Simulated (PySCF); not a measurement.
# RuO4 (ruthenium tetroxide): levels of theory compared

We compute a comparison of 3 runs (HF/3-21G, HF/def2-SVP, PBE0/def2-TZVP) of RuO4 (ruthenium tetroxide). Input form: a Python script.

The results are computed with PySCF 2.14.0.

**Experimental background.**

The values below are for the free molecule and come from reference works.

Gas electron diffraction gives a Ru–O bond length of 1.706 Å in the tetrahedral molecule [3]. With all four bonds equivalent, this one length fixes the structure, and it can test a computed geometry to about a hundredth of an ångström.

The formation enthalpy of the gas from the elements at 298 K is −184.1 kJ/mol [1]. The matching calculation is for solid ruthenium and two O₂ molecules forming RuO₄, so any error in the computed energy of O₂ counts twice.

Photoelectron spectroscopy of the vapour places the first three bands at 12.15, 12.92 and 13.93 eV in one compilation [4], and at 12.1, 12.9 and 13.8 eV in another, which assigns all three to oxygen 2p π orbitals [2]; the assignment of the second and third is disputed. The first two agree within rounding; the third differs by about 0.1 eV. A further band, labelled 2t₂, lies at 16.10 eV [4]. The order and spacing of the bands can be compared with computed ionisation energies, but differences of 0.1 eV carry little weight.

In the electronic spectrum of the gas, two charge-transfer bands, assigned to excitation from oxygen 2p π orbitals into the empty e π* level, have maxima at 3.16 and 4.15 eV [2]. Their counterparts are computed excitation energies of dipole-allowed singlet states. The difference between ionisation energy and electron affinity is much larger, because it omits the attraction between the excited electron and the hole.

Sources

[1] a printed reference work, on thermochemical data of elements and inorganic compounds
[2] a printed reference work, on electronic spectra of transition-metal halide and oxide molecules
[3] a printed reference work, on gas-phase molecular structures of inorganic molecules
[4] a printed reference work, on photoelectron spectra of gaseous metal halides and oxides

The runs below aren't set against these values.

## (1) Starting point

RuO4: 5 atoms, total charge 0, spin state singlet. As SMILES, `[O]=[Ru](=[O])(=[O])=[O]`. The shape is that of a PBE0-D4/def2-TZVP optimisation.

Bond lengths: O1–Ru2 1.663 Å, Ru2–O3 1.663 Å, Ru2–O4 1.663 Å, Ru2–O5 1.663 Å. Angles: O1–Ru2–O3 109.5°, O1–Ru2–O4 109.5°, O1–Ru2–O5 109.5°, O3–Ru2–O4 109.5°, O3–Ru2–O5 109.5°, O4–Ru2–O5 109.5°.

## (2) Energy and gradient at HF/3-21G (run 1)

File input.py:

```python
import pyscf.grad
from pyscf import gto, scf

mol = gto.Mole()
mol.atom = [
    ('O', (-0.839900, -0.286700, 1.406400)),
    ('Ru', (0.000000, 0.000000, 0.000000)),
    ('O', (1.399200, -0.898800, -0.003100)),
    ('O', (-0.938400, -0.430700, -1.303700)),
    ('O', (0.379100, 1.616200, -0.099600)),
]
mol.verbose = 4
mol.basis = '3-21g'
mol.max_memory = 1860
mol.build()

hf = scf.RHF(mol)
hf.conv_tol = 1e-10
hf.kernel()
if not hf.converged:
    hf = hf.newton().run(hf.mo_coeff, hf.mo_occ)

e_tot = hf.e_tot
print('E(%s) = %.9f' % ('HF', e_tot))
grad = hf.Gradients().kernel()
dip = hf.dip_moment()
pop, q = hf.mulliken_pop()
```

Command:

```bash
$ OMP_NUM_THREADS=1 python input.py
```

Log:

```text
PySCF version 2.14.0

[... 67 lines left out ...]
converged SCF energy = -4717.89157547649
[... 12 lines left out ...]
Dipole moment(X, Y, Z, Debye):  0.00003, -0.00009,  0.00011
[... 78 lines left out ...]
charge of    4O =     -0.41118
```

Wall time 13 s (1 thread of Intel Xeon at 2.50GHz (Skylake/Cascade Lake), shared host); peak memory 0.14 GiB.

## (3) Energy and forces at HF/def2-SVP (core potential) (run 2)

File job.py:

```python
# [O]=[Ru](=[O])(=[O])=[O]
from pyscf import gto, scf

mol = gto.Mole()
mol.atom = [
    ('O', (-0.839900, -0.286700, 1.406400)),
    ('Ru', (0.000000, 0.000000, 0.000000)),
    ('O', (1.399200, -0.898800, -0.003100)),
    ('O', (-0.938400, -0.430700, -1.303700)),
    ('O', (0.379100, 1.616200, -0.099600)),
]
mol.ecp = {'Ru': 'def2-svp'}
mol.basis = 'def2-svp'
mol.spin = 0
mol.max_memory = 1860
mol.verbose = 3
mol.build()

mf = scf.RHF(mol)
mf.conv_tol = 1e-10
mf.kernel()
if not mf.converged:
    mf = mf.newton().run(mf.mo_coeff, mf.mo_occ)

energy = mf.e_tot
print(f'total energy: {energy:.8f} hartree')
grad = mf.nuc_grad_method().kernel()
mf.analyze()
```

Command:

```bash
$ OMP_NUM_THREADS=1 python job.py
```

Log:

```text
converged SCF energy = -392.913292805379
[... 21 lines left out ...]
MO #12  energy= -1.33822840474141  occ= 2
[... 14 lines left out ...]
MO #27  energy= 0.0161908213180321 occ= 0
[... 14 lines left out ...]
MO #42  energy= 0.650301726056367  occ= 0
[... 14 lines left out ...]
MO #57  energy= 1.65604002729559   occ= 0
[... 14 lines left out ...]
MO #72  energy= 2.9696217833812    occ= 0
[... 14 lines left out ...]
MO #87  energy= 45.5532472476063   occ= 0
[... 6 lines left out ...]
Dipole moment(X, Y, Z, Debye):  0.00005, -0.00017,  0.00021
```

Run time: 31 s. Hardware: 1 thread of Intel Xeon at 2.50GHz (Skylake/Cascade Lake), shared host; peak memory 0.17 GiB.

## (4) Energy and gradient at PBE0/def2-TZVP (core potential) (run 3)

File mol.xyz:

```xyz
5

O     -0.839900    -0.286700     1.406400
Ru     0.000000     0.000000     0.000000
O      1.399200    -0.898800    -0.003100
O     -0.938400    -0.430700    -1.303700
O      0.379100     1.616200    -0.099600
```

File input.py:

```python
from pyscf import gto, dft

mol = gto.M(
    atom='mol.xyz',
    spin=0,
    verbose=4,
    ecp={'Ru': 'def2-svp'},
    basis='def2-tzvp',
    max_memory=1860,
)

mf = dft.RKS(mol)
mf.xc = 'pbe0'
mf.grids.level = 5
mf.conv_tol = 1e-10
mf.kernel()
if not mf.converged:
    mf = mf.newton().run(mf.mo_coeff, mf.mo_occ)

etot = mf.e_tot
print('E = %.10f Eh' % etot)
grad = mf.nuc_grad_method().kernel()
dip = mf.dip_moment()
pop, q = mf.mulliken_pop()
```

Command:

```bash
$ OMP_NUM_THREADS=1 python input.py
```

Log:

```text
PySCF version 2.14.0

[... 76 lines left out ...]
converged SCF energy = -395.526913199219
[... 13 lines left out ...]
Dipole moment(X, Y, Z, Debye):  0.00004, -0.00014,  0.00017
[... 170 lines left out ...]
charge of    4O =     -0.45865
```

Run time: 4.7 min. Hardware: 1 thread of Intel Xeon at 2.50GHz (Skylake/Cascade Lake), shared host; peak memory 2.1 GiB.

## (5) All runs side by side

```csv
run,level,core potential,integration grid,energy (Eh),dipole moment (D),HOMO energy (eV),LUMO energy (eV),wall time
1,HF/3-21G,–,–,-4717.891575,0.00,-14.28,-2.96,13 s
2,HF/def2-SVP (core potential),def2-svp,–,-392.913293,0.00,-14.61,-2.66,31 s
3,PBE0/def2-TZVP (core potential),def2-svp,5,-395.526913,0.00,-10.48,-5.03,4.7 min
```

## (6) Outcome

| quantity | value |
| --- | --- |
| run 3: total energy | -395.52691 Eh |
| run 3: dipole moment | 0.00 D |
| run 3: HOMO energy | -10.48 eV |
| run 3: LUMO energy | -5.03 eV |
| run 3: HOMO–LUMO gap | 5.44 eV |
| run 3: largest force on an atom | 0.012 eV/Å |

What this shows: The HOMO–LUMO gap runs from 5.44 eV (PBE0/def2-TZVP) to 11.95 eV (HF/def2-SVP). The two ends differ in method and basis. Some runs of one species differ in core potentials or relativity; totals across that change don't compare. In run 1 relativity is left out where basis or elements ask for it. All runs together took 5.4 min, the longest 4.7 min.
